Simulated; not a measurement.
# AlS radical: the potential curve near its minimum, part 2 of 3

Aim: the potential curve near its minimum, for AlS radical, with the cost of each level. Spin multiplicity 2.

Gaussian bases. The steps go on from the part before.

## Step 23: Bond length 1.8689 Å, r2SCAN-D4/def2-QZVPP

Input file input.yaml:

```yaml
crystal:
  periodic: [false, false, false]
  atoms:
    - { symbol: Al, position_ang: [0.0, 0.0, 0.0] }
    - { symbol: S, position_ang: [0.0, 0.0, 1.8689] }
magnetization:
  spin_polarized: true
  initial_magnetization: 1
basis:
  gaussian: { orbitals: def2-QZVPP.json }
hamiltonian:
  xc: r2scan
  dispersion: d4
```

The run is started by

```
$ dft run input.yaml --threads 2 --pin off --max-ram 5120MiB --backend cpu --events-out ev --progress --plain --runs-dir out
```

Standard output, shortened:

```text
Warning: RAYON_NUM_THREADS=2 ignored (pool sized by the plan → 2); use --threads N
[...]
Functional definition: r2SCAN
[...]
670 factors; their error is unknown
[...]
mean field -17431.20909618 eV, -640.5851189869 hartree, gradient 5.1e-5 eV, S^2 0.757016; 0 other end points of the search recorded, 0 dependent functions left out
reference -17431.20911210 eV, -640.5851195719 hartree; 15, 14 occupied and 125, 126 virtual orbitals, 670 factors
Total energy: -17431.21781396 eV, -640.5854393593 hartree
```

Wall time 6.1 s (2 threads of Intel Xeon at 2.50GHz (Skylake/Cascade Lake), shared host); peak memory 0.2 GiB.

## Step 24: Bond length 1.94 Å, r2SCAN-D4/def2-QZVPP

Changes to input.yaml since step 23:

```diff
@@ -4,3 +4,3 @@
     - { symbol: Al, position_ang: [0.0, 0.0, 0.0] }
-    - { symbol: S, position_ang: [0.0, 0.0, 1.8689] }
+    - { symbol: S, position_ang: [0.0, 0.0, 1.94] }
 magnetization:
```

The run is started by

```
$ dft run input.yaml --threads 2 --pin off --max-ram 5120MiB --backend cpu --events-out ev --progress --plain --runs-dir out
```

Standard output, shortened:

```text
Warning: RAYON_NUM_THREADS=2 ignored (pool sized by the plan → 2); use --threads N
[...]
[... 1 set-up line as earlier in the session ...]
[...]
670 factors; their error is unknown
[...]
mean field -17431.46633343 eV, -640.5945722811 hartree, gradient 8.0e-5 eV, S^2 0.757816; 3 other end points of the search recorded, 0 dependent functions left out
reference -17431.46634962 eV, -640.5945728763 hartree; 15, 14 occupied and 125, 126 virtual orbitals, 670 factors
Total energy: -17431.47504632 eV, -640.5948924740 hartree
```

Wall time 11 s (2 threads of Intel Xeon at 2.50GHz (Skylake/Cascade Lake), shared host); peak memory 0.28 GiB.

## Step 25: Bond length 1.9908 Å, r2SCAN-D4/def2-QZVPP

Changes to input.yaml since step 24:

```diff
@@ -4,3 +4,3 @@
     - { symbol: Al, position_ang: [0.0, 0.0, 0.0] }
-    - { symbol: S, position_ang: [0.0, 0.0, 1.94] }
+    - { symbol: S, position_ang: [0.0, 0.0, 1.9908] }
 magnetization:
```

The run is started by

```
$ dft run input.yaml --threads 2 --pin off --max-ram 5120MiB --backend cpu --events-out ev --progress --plain --runs-dir out
```

Standard output, shortened:

```text
Warning: RAYON_NUM_THREADS=2 ignored (pool sized by the plan → 2); use --threads N
[...]
[... 1 set-up line as earlier in the session ...]
[...]
670 factors; their error is unknown
[...]
mean field -17431.54731262 eV, -640.5975482115 hartree, gradient 2.5e-5 eV, S^2 0.758506; 3 other end points of the search recorded, 0 dependent functions left out
reference -17431.54732900 eV, -640.5975488135 hartree; 15, 14 occupied and 125, 126 virtual orbitals, 670 factors
Total energy: -17431.55602175 eV, -640.5978682662 hartree
```

Run time: 12 s. Hardware: 2 threads of Intel Xeon at 2.50GHz (Skylake/Cascade Lake), shared host; peak memory 0.28 GiB.

## Step 26: Bond length 2.0314 Å, r2SCAN-D4/def2-QZVPP

Changes to input.yaml since step 25:

```diff
@@ -4,3 +4,3 @@
     - { symbol: Al, position_ang: [0.0, 0.0, 0.0] }
-    - { symbol: S, position_ang: [0.0, 0.0, 1.9908] }
+    - { symbol: S, position_ang: [0.0, 0.0, 2.0314] }
 magnetization:
```

The run is started by

```
$ dft run input.yaml --threads 2 --pin off --max-ram 5120MiB --backend cpu --events-out ev --progress --plain --runs-dir out
```

Standard output, shortened:

```text
Warning: RAYON_NUM_THREADS=2 ignored (pool sized by the plan → 2); use --threads N
[...]
[... 1 set-up line as earlier in the session ...]
[...]
670 factors; their error is unknown
[...]
mean field -17431.56362187 eV, -640.5981475654 hartree, gradient 3.2e-5 eV, S^2 0.759154; 5 other end points of the search recorded, 0 dependent functions left out
reference -17431.56363839 eV, -640.5981481725 hartree; 15, 14 occupied and 125, 126 virtual orbitals, 670 factors
Total energy: -17431.57232782 eV, -640.5984675033 hartree
```

Wall time 12 s (2 threads of Intel Xeon at 2.50GHz (Skylake/Cascade Lake), shared host); peak memory 0.29 GiB.

## Step 27: Bond length 2.0822 Å, r2SCAN-D4/def2-QZVPP

Changes to input.yaml since step 26:

```diff
@@ -4,3 +4,3 @@
     - { symbol: Al, position_ang: [0.0, 0.0, 0.0] }
-    - { symbol: S, position_ang: [0.0, 0.0, 2.0314] }
+    - { symbol: S, position_ang: [0.0, 0.0, 2.0822] }
 magnetization:
```

The run is started by

```
$ dft run input.yaml --threads 2 --pin off --max-ram 5120MiB --backend cpu --events-out ev --progress --plain --runs-dir out
```

Standard output, shortened:

```text
Warning: RAYON_NUM_THREADS=2 ignored (pool sized by the plan → 2); use --threads N
[...]
[... 1 set-up line as earlier in the session ...]
[...]
670 factors; their error is unknown
[...]
mean field -17431.53555614 eV, -640.5971161688 hartree, gradient 7.4e-6 eV, S^2 0.760127; 4 other end points of the search recorded, 0 dependent functions left out
reference -17431.53557281 eV, -640.5971167816 hartree; 15, 14 occupied and 125, 126 virtual orbitals, 670 factors
Total energy: -17431.54425789 eV, -640.5974359524 hartree
```

It took 11 s on 2 threads of Intel Xeon at 2.50GHz (Skylake/Cascade Lake), shared host; peak memory 0.28 GiB.

## Step 28: Bond length 2.1431 Å, r2SCAN-D4/def2-QZVPP

Changes to input.yaml since step 27:

```diff
@@ -4,3 +4,3 @@
     - { symbol: Al, position_ang: [0.0, 0.0, 0.0] }
-    - { symbol: S, position_ang: [0.0, 0.0, 2.0822] }
+    - { symbol: S, position_ang: [0.0, 0.0, 2.1431] }
 magnetization:
```

The run is started by

```
$ dft run input.yaml --threads 2 --pin off --max-ram 5120MiB --backend cpu --events-out ev --progress --plain --runs-dir out
```

Standard output, shortened:

```text
Warning: RAYON_NUM_THREADS=2 ignored (pool sized by the plan → 2); use --threads N
[...]
[... 1 set-up line as earlier in the session ...]
[...]
670 factors; their error is unknown
[...]
mean field -17431.44672350 eV, -640.5938516297 hartree, gradient 4.4e-5 eV, S^2 0.761597; 4 other end points of the search recorded, 0 dependent functions left out
reference -17431.44674034 eV, -640.5938522485 hartree; 15, 14 occupied and 125, 126 virtual orbitals, 670 factors
Total energy: -17431.45541992 eV, -640.5941712170 hartree
```

Wall time 12 s (2 threads of Intel Xeon at 2.50GHz (Skylake/Cascade Lake), shared host); peak memory 0.28 GiB.

## Step 29: Bond length 2.2142 Å, r2SCAN-D4/def2-QZVPP

Changes to input.yaml since step 28:

```diff
@@ -4,3 +4,3 @@
     - { symbol: Al, position_ang: [0.0, 0.0, 0.0] }
-    - { symbol: S, position_ang: [0.0, 0.0, 2.1431] }
+    - { symbol: S, position_ang: [0.0, 0.0, 2.2142] }
 magnetization:
```

The run is started by

```
$ dft run input.yaml --threads 2 --pin off --max-ram 5120MiB --backend cpu --events-out ev --progress --plain --runs-dir out
```

Standard output, shortened:

```text
Warning: RAYON_NUM_THREADS=2 ignored (pool sized by the plan → 2); use --threads N
[...]
[... 1 set-up line as earlier in the session ...]
[...]
670 factors; their error is unknown
[...]
mean field -17431.28853263 eV, -640.5880382223 hartree, gradient 1.5e-5 eV, S^2 0.763829; 4 other end points of the search recorded, 0 dependent functions left out
reference -17431.28854963 eV, -640.5880388470 hartree; 15, 14 occupied and 125, 126 virtual orbitals, 670 factors
Total energy: -17431.29722249 eV, -640.5883575688 hartree
```

Run time: 14 s. Hardware: 2 threads of Intel Xeon at 2.50GHz (Skylake/Cascade Lake), shared host; peak memory 0.28 GiB.

## Step 30: Bond length 2.3158 Å, r2SCAN-D4/def2-QZVPP

Changes to input.yaml since step 29:

```diff
@@ -4,3 +4,3 @@
     - { symbol: Al, position_ang: [0.0, 0.0, 0.0] }
-    - { symbol: S, position_ang: [0.0, 0.0, 2.2142] }
+    - { symbol: S, position_ang: [0.0, 0.0, 2.3158] }
 magnetization:
```

The run is started by

```
$ dft run input.yaml --threads 2 --pin off --max-ram 5120MiB --backend cpu --events-out ev --progress --plain --runs-dir out
```

Standard output, shortened:

```text
Warning: RAYON_NUM_THREADS=2 ignored (pool sized by the plan → 2); use --threads N
[...]
[... 1 set-up line as earlier in the session ...]
[...]
670 factors; their error is unknown
[...]
mean field -17431.00073188 eV, -640.5774617399 hartree, gradient 2.6e-6 eV, S^2 0.767997; 4 other end points of the search recorded, 0 dependent functions left out
reference -17431.00074906 eV, -640.5774623712 hartree; 15, 14 occupied and 125, 126 virtual orbitals, 670 factors
Total energy: -17431.00941227 eV, -640.5777807383 hartree
```

It took 19 s on 2 threads of Intel Xeon at 2.50GHz (Skylake/Cascade Lake), shared host; peak memory 0.31 GiB.

## Step 31: Bond length 1.7876 Å, B3LYP-D4/def2-QZVPP

Input file input.yaml:

```yaml
crystal:
  periodic: [false, false, false]
  atoms:
    - { symbol: Al, position_ang: [0.0, 0.0, 0.0] }
    - { symbol: S, position_ang: [0.0, 0.0, 1.7876] }
magnetization:
  spin_polarized: true
  initial_magnetization: 1
basis:
  gaussian: { orbitals: def2-QZVPP.json }
hamiltonian:
  xc: { name: B3LYP }
  dispersion: d4
```

The run is started by

```
$ dft run input.yaml --threads 2 --pin off --max-ram 5120MiB --backend cpu --events-out ev --progress --plain --runs-dir out
```

Standard output, shortened:

```text
Warning: RAYON_NUM_THREADS=2 ignored (pool sized by the plan → 2); use --threads N
[...]
Functional definition: B3LYP
[...]
729 factors; their error is unknown
[...]
mean field -17433.13094101 eV, -640.6557454815 hartree, gradient 5.1e-5 eV, S^2 0.753645; 0 other end points of the search recorded, 0 dependent functions left out
reference -17433.13111980 eV, -640.6557520521 hartree; 15, 14 occupied and 125, 126 virtual orbitals, 729 factors
Total energy: -17433.21347915 eV, -640.6587787023 hartree
```

It took 5 s on 2 threads of Intel Xeon at 2.50GHz (Skylake/Cascade Lake), shared host; peak memory 0.26 GiB.

## Step 32: Bond length 1.8689 Å, B3LYP-D4/def2-QZVPP

Changes to input.yaml since step 31:

```diff
@@ -4,3 +4,3 @@
     - { symbol: Al, position_ang: [0.0, 0.0, 0.0] }
-    - { symbol: S, position_ang: [0.0, 0.0, 1.7876] }
+    - { symbol: S, position_ang: [0.0, 0.0, 1.8689] }
 magnetization:
```

The run is started by

```
$ dft run input.yaml --threads 2 --pin off --max-ram 5120MiB --backend cpu --events-out ev --progress --plain --runs-dir out
```

Standard output, shortened:

```text
Warning: RAYON_NUM_THREADS=2 ignored (pool sized by the plan → 2); use --threads N
[...]
[... 1 set-up line as earlier in the session ...]
[...]
729 factors; their error is unknown
[...]
mean field -17433.70492377 eV, -640.6768389589 hartree, gradient 8.6e-5 eV, S^2 0.754163; 1 other end points of the search recorded, 0 dependent functions left out
reference -17433.70510399 eV, -640.6768455818 hartree; 15, 14 occupied and 125, 126 virtual orbitals, 729 factors
Total energy: -17433.78736600 eV, -640.6798686551 hartree
```

Run time: 5.1 s. Hardware: 2 threads of Intel Xeon at 2.50GHz (Skylake/Cascade Lake), shared host; peak memory 0.26 GiB.

## Step 33: Bond length 1.94 Å, B3LYP-D4/def2-QZVPP

Changes to input.yaml since step 32:

```diff
@@ -4,3 +4,3 @@
     - { symbol: Al, position_ang: [0.0, 0.0, 0.0] }
-    - { symbol: S, position_ang: [0.0, 0.0, 1.8689] }
+    - { symbol: S, position_ang: [0.0, 0.0, 1.94] }
 magnetization:
```

The run is started by

```
$ dft run input.yaml --threads 2 --pin off --max-ram 5120MiB --backend cpu --events-out ev --progress --plain --runs-dir out
```

Standard output, shortened:

```text
Warning: RAYON_NUM_THREADS=2 ignored (pool sized by the plan → 2); use --threads N
[...]
[... 1 set-up line as earlier in the session ...]
[...]
729 factors; their error is unknown
[...]
mean field -17433.97358226 eV, -640.6867119765 hartree, gradient 6.6e-5 eV, S^2 0.754740; 1 other end points of the search recorded, 0 dependent functions left out
reference -17433.97376355 eV, -640.6867186387 hartree; 15, 14 occupied and 125, 126 virtual orbitals, 729 factors
Total energy: -17434.05592583 eV, -640.6897380469 hartree
```

It took 5.1 s on 2 threads of Intel Xeon at 2.50GHz (Skylake/Cascade Lake), shared host; peak memory 0.26 GiB.

## Step 34: Bond length 1.9908 Å, B3LYP-D4/def2-QZVPP

Changes to input.yaml since step 33:

```diff
@@ -4,3 +4,3 @@
     - { symbol: Al, position_ang: [0.0, 0.0, 0.0] }
-    - { symbol: S, position_ang: [0.0, 0.0, 1.94] }
+    - { symbol: S, position_ang: [0.0, 0.0, 1.9908] }
 magnetization:
```

The run is started by

```
$ dft run input.yaml --threads 2 --pin off --max-ram 5120MiB --backend cpu --events-out ev --progress --plain --runs-dir out
```

Standard output, shortened:

```text
Warning: RAYON_NUM_THREADS=2 ignored (pool sized by the plan → 2); use --threads N
[...]
[... 1 set-up line as earlier in the session ...]
[...]
729 factors; their error is unknown
[...]
mean field -17434.06594957 eV, -640.6901064124 hartree, gradient 5.3e-6 eV, S^2 0.755241; 1 other end points of the search recorded, 0 dependent functions left out
reference -17434.06613155 eV, -640.6901130998 hartree; 15, 14 occupied and 125, 126 virtual orbitals, 729 factors
Total energy: -17434.14821260 eV, -640.6931295230 hartree
```

It took 5.8 s on 2 threads of Intel Xeon at 2.50GHz (Skylake/Cascade Lake), shared host; peak memory 0.26 GiB.

## Step 35: Bond length 2.0314 Å, B3LYP-D4/def2-QZVPP

Changes to input.yaml since step 34:

```diff
@@ -4,3 +4,3 @@
     - { symbol: Al, position_ang: [0.0, 0.0, 0.0] }
-    - { symbol: S, position_ang: [0.0, 0.0, 1.9908] }
+    - { symbol: S, position_ang: [0.0, 0.0, 2.0314] }
 magnetization:
```

The run is started by

```
$ dft run input.yaml --threads 2 --pin off --max-ram 5120MiB --backend cpu --events-out ev --progress --plain --runs-dir out
```

Standard output, shortened:

```text
Warning: RAYON_NUM_THREADS=2 ignored (pool sized by the plan → 2); use --threads N
[...]
[... 1 set-up line as earlier in the session ...]
[...]
729 factors; their error is unknown
[...]
mean field -17434.09320228 eV, -640.6911079311 hartree, gradient 1.4e-5 eV, S^2 0.755704; 1 other end points of the search recorded, 0 dependent functions left out
reference -17434.09338477 eV, -640.6911146374 hartree; 15, 14 occupied and 125, 126 virtual orbitals, 729 factors
Total energy: -17434.17539414 eV, -640.6941284263 hartree
```

Wall time 6.1 s (2 threads of Intel Xeon at 2.50GHz (Skylake/Cascade Lake), shared host); peak memory 0.26 GiB.

## Step 36: Bond length 2.0822 Å, B3LYP-D4/def2-QZVPP

Changes to input.yaml since step 35:

```diff
@@ -4,3 +4,3 @@
     - { symbol: Al, position_ang: [0.0, 0.0, 0.0] }
-    - { symbol: S, position_ang: [0.0, 0.0, 2.0314] }
+    - { symbol: S, position_ang: [0.0, 0.0, 2.0822] }
 magnetization:
```

The run is started by

```
$ dft run input.yaml --threads 2 --pin off --max-ram 5120MiB --backend cpu --events-out ev --progress --plain --runs-dir out
```

Standard output, shortened:

```text
Warning: RAYON_NUM_THREADS=2 ignored (pool sized by the plan → 2); use --threads N
[...]
[... 1 set-up line as earlier in the session ...]
[...]
729 factors; their error is unknown
[...]
mean field -17434.08091335 eV, -640.6906563211 hartree, gradient 1.3e-5 eV, S^2 0.756367; 1 other end points of the search recorded, 0 dependent functions left out
reference -17434.08109645 eV, -640.6906630501 hartree; 15, 14 occupied and 125, 126 virtual orbitals, 729 factors
Total energy: -17434.16300681 eV, -640.6936732003 hartree
```

It took 6.2 s on 2 threads of Intel Xeon at 2.50GHz (Skylake/Cascade Lake), shared host; peak memory 0.26 GiB.

## Step 37: Bond length 2.1431 Å, B3LYP-D4/def2-QZVPP

Changes to input.yaml since step 36:

```diff
@@ -4,3 +4,3 @@
     - { symbol: Al, position_ang: [0.0, 0.0, 0.0] }
-    - { symbol: S, position_ang: [0.0, 0.0, 2.0822] }
+    - { symbol: S, position_ang: [0.0, 0.0, 2.1431] }
 magnetization:
```

The run is started by

```
$ dft run input.yaml --threads 2 --pin off --max-ram 5120MiB --backend cpu --events-out ev --progress --plain --runs-dir out
```

Standard output, shortened:

```text
Warning: RAYON_NUM_THREADS=2 ignored (pool sized by the plan → 2); use --threads N
[...]
[... 1 set-up line as earlier in the session ...]
[...]
729 factors; their error is unknown
[...]
mean field -17434.01378527 eV, -640.6881894097 hartree, gradient 1.4e-5 eV, S^2 0.757284; 1 other end points of the search recorded, 0 dependent functions left out
reference -17434.01396910 eV, -640.6881961653 hartree; 15, 14 occupied and 125, 126 virtual orbitals, 729 factors
Total energy: -17434.09574587 eV, -640.6912014060 hartree
```

It took 5.5 s on 2 threads of Intel Xeon at 2.50GHz (Skylake/Cascade Lake), shared host; peak memory 0.26 GiB.

## Step 38: Bond length 2.2142 Å, B3LYP-D4/def2-QZVPP

Changes to input.yaml since step 37:

```diff
@@ -4,3 +4,3 @@
     - { symbol: Al, position_ang: [0.0, 0.0, 0.0] }
-    - { symbol: S, position_ang: [0.0, 0.0, 2.1431] }
+    - { symbol: S, position_ang: [0.0, 0.0, 2.2142] }
 magnetization:
```

The run is started by

```
$ dft run input.yaml --threads 2 --pin off --max-ram 5120MiB --backend cpu --events-out ev --progress --plain --runs-dir out
```

Standard output, shortened:

```text
Warning: RAYON_NUM_THREADS=2 ignored (pool sized by the plan → 2); use --threads N
[...]
[... 1 set-up line as earlier in the session ...]
[...]
729 factors; their error is unknown
[...]
mean field -17433.88414656 eV, -640.6834252750 hartree, gradient 7.9e-6 eV, S^2 0.758489; 4 other end points of the search recorded, 0 dependent functions left out
reference -17433.88433125 eV, -640.6834320622 hartree; 15, 14 occupied and 125, 126 virtual orbitals, 729 factors
Total energy: -17433.96592977 eV, -640.6864307525 hartree
```

It took 17 s on 2 threads of Intel Xeon at 2.50GHz (Skylake/Cascade Lake), shared host; peak memory 0.36 GiB.

## Step 39: Bond length 2.3158 Å, B3LYP-D4/def2-QZVPP

Changes to input.yaml since step 38:

```diff
@@ -4,3 +4,3 @@
     - { symbol: Al, position_ang: [0.0, 0.0, 0.0] }
-    - { symbol: S, position_ang: [0.0, 0.0, 2.2142] }
+    - { symbol: S, position_ang: [0.0, 0.0, 2.3158] }
 magnetization:
```

The run is started by

```
$ dft run input.yaml --threads 2 --pin off --max-ram 5120MiB --backend cpu --events-out ev --progress --plain --runs-dir out
```

Standard output, shortened:

```text
Warning: RAYON_NUM_THREADS=2 ignored (pool sized by the plan → 2); use --threads N
[...]
[... 1 set-up line as earlier in the session ...]
[...]
729 factors; their error is unknown
[...]
mean field -17433.64662709 eV, -640.6746965954 hartree, gradient 8.2e-6 eV, S^2 0.766368; 8 other end points of the search recorded, 0 dependent functions left out
reference -17433.64681165 eV, -640.6747033780 hartree; 15, 14 occupied and 125, 126 virtual orbitals, 729 factors
Total energy: -17433.72811114 eV, -640.6776910790 hartree
```

Wall time 25 s (2 threads of Intel Xeon at 2.50GHz (Skylake/Cascade Lake), shared host); peak memory 0.36 GiB.

## Step 40: Bond length 1.7876 Å, CCSD(T)/def2-QZVPP

Input file input.yaml:

```yaml
crystal:
  periodic: [false, false, false]
  atoms:
    - { symbol: Al, position_ang: [0.0, 0.0, 0.0] }
    - { symbol: S, position_ang: [0.0, 0.0, 1.7876] }
magnetization:
  spin_polarized: true
  initial_magnetization: 1
basis:
  gaussian: { orbitals: def2-QZVPP.json }
correlation:
  method: ccsd_t
scf:
  omitted_lower_state_checks: [cluster_reference]
```

The run is started by

```
$ dft run input.yaml --threads 2 --pin off --max-ram 5120MiB --backend cpu --events-out ev --progress --plain --runs-dir out
```

Standard output, shortened:

```text
Warning: RAYON_NUM_THREADS=2 ignored (pool sized by the plan → 2); use --threads N
[...]
Functional definition: HF
[...]
826 factors; integrals over basis functions are off by at most 1.0e-3 eV
[...]
mean field -17400.46843094 eV, -639.4554203759 hartree, gradient 2.3e-6 eV, S^2 0.760543; 3 other end points of the search recorded, 0 dependent functions left out
10 core orbitals not correlated: weight in the atoms' cores, before any rotation towards them, 1.000 or more for the frozen orbitals, at most 0.000 for the correlated occupied ones
reference -17400.46843094 eV, -639.4554203759 hartree; 5, 4 occupied and 125, 126 virtual orbitals, 826 factors
second order -6.31644547 eV of doubles, -0.00000000 eV of singles
cycle   1  -6.53455283 eV  change   -2.2e-1 eV  update   6.6e-2
[...]
cycle  12  -6.75000215 eV  change    1.9e-6 eV  update   5.6e-6
perturbative correction -0.41792324 eV, -0.0153583956 hartree
Total energy: -17407.63635632 eV, -639.7188367751 hartree
Checks for a lower state left out: cluster_reference
```

It took 24 s on 2 threads of Intel Xeon at 2.50GHz (Skylake/Cascade Lake), shared host; peak memory 1 GiB.

## Step 41: Bond length 1.8689 Å, CCSD(T)/def2-QZVPP

Changes to input.yaml since step 40:

```diff
@@ -4,3 +4,3 @@
     - { symbol: Al, position_ang: [0.0, 0.0, 0.0] }
-    - { symbol: S, position_ang: [0.0, 0.0, 1.7876] }
+    - { symbol: S, position_ang: [0.0, 0.0, 1.8689] }
 magnetization:
```

The run is started by

```
$ dft run input.yaml --threads 2 --pin off --max-ram 5120MiB --backend cpu --events-out ev --progress --plain --runs-dir out
```

Standard output, shortened:

```text
Warning: RAYON_NUM_THREADS=2 ignored (pool sized by the plan → 2); use --threads N
[...]
[... 1 set-up line as earlier in the session ...]
[...]
828 factors; integrals over basis functions are off by at most 9.1e-4 eV
[...]
mean field -17401.01504113 eV, -639.4755079300 hartree, gradient 1.4e-6 eV, S^2 0.762478; 5 other end points of the search recorded, 0 dependent functions left out
10 core orbitals not correlated: weight in the atoms' cores, before any rotation towards them, 1.000 or more for the frozen orbitals, at most 0.000 for the correlated occupied ones
reference -17401.01504113 eV, -639.4755079300 hartree; 5, 4 occupied and 125, 126 virtual orbitals, 828 factors
second order -6.35746807 eV of doubles, -0.00000000 eV of singles
cycle   1  -6.55041733 eV  change   -1.9e-1 eV  update   7.1e-2
[...]
cycle  12  -6.77766944 eV  change    2.2e-6 eV  update   6.0e-6
perturbative correction -0.43441635 eV, -0.0159645064 hartree
Total energy: -17408.22712692 eV, -639.7405471941 hartree
Checks for a lower state left out: cluster_reference
```

Wall time 26 s (2 threads of Intel Xeon at 2.50GHz (Skylake/Cascade Lake), shared host); peak memory 1 GiB.

[end of part 2 of 3]
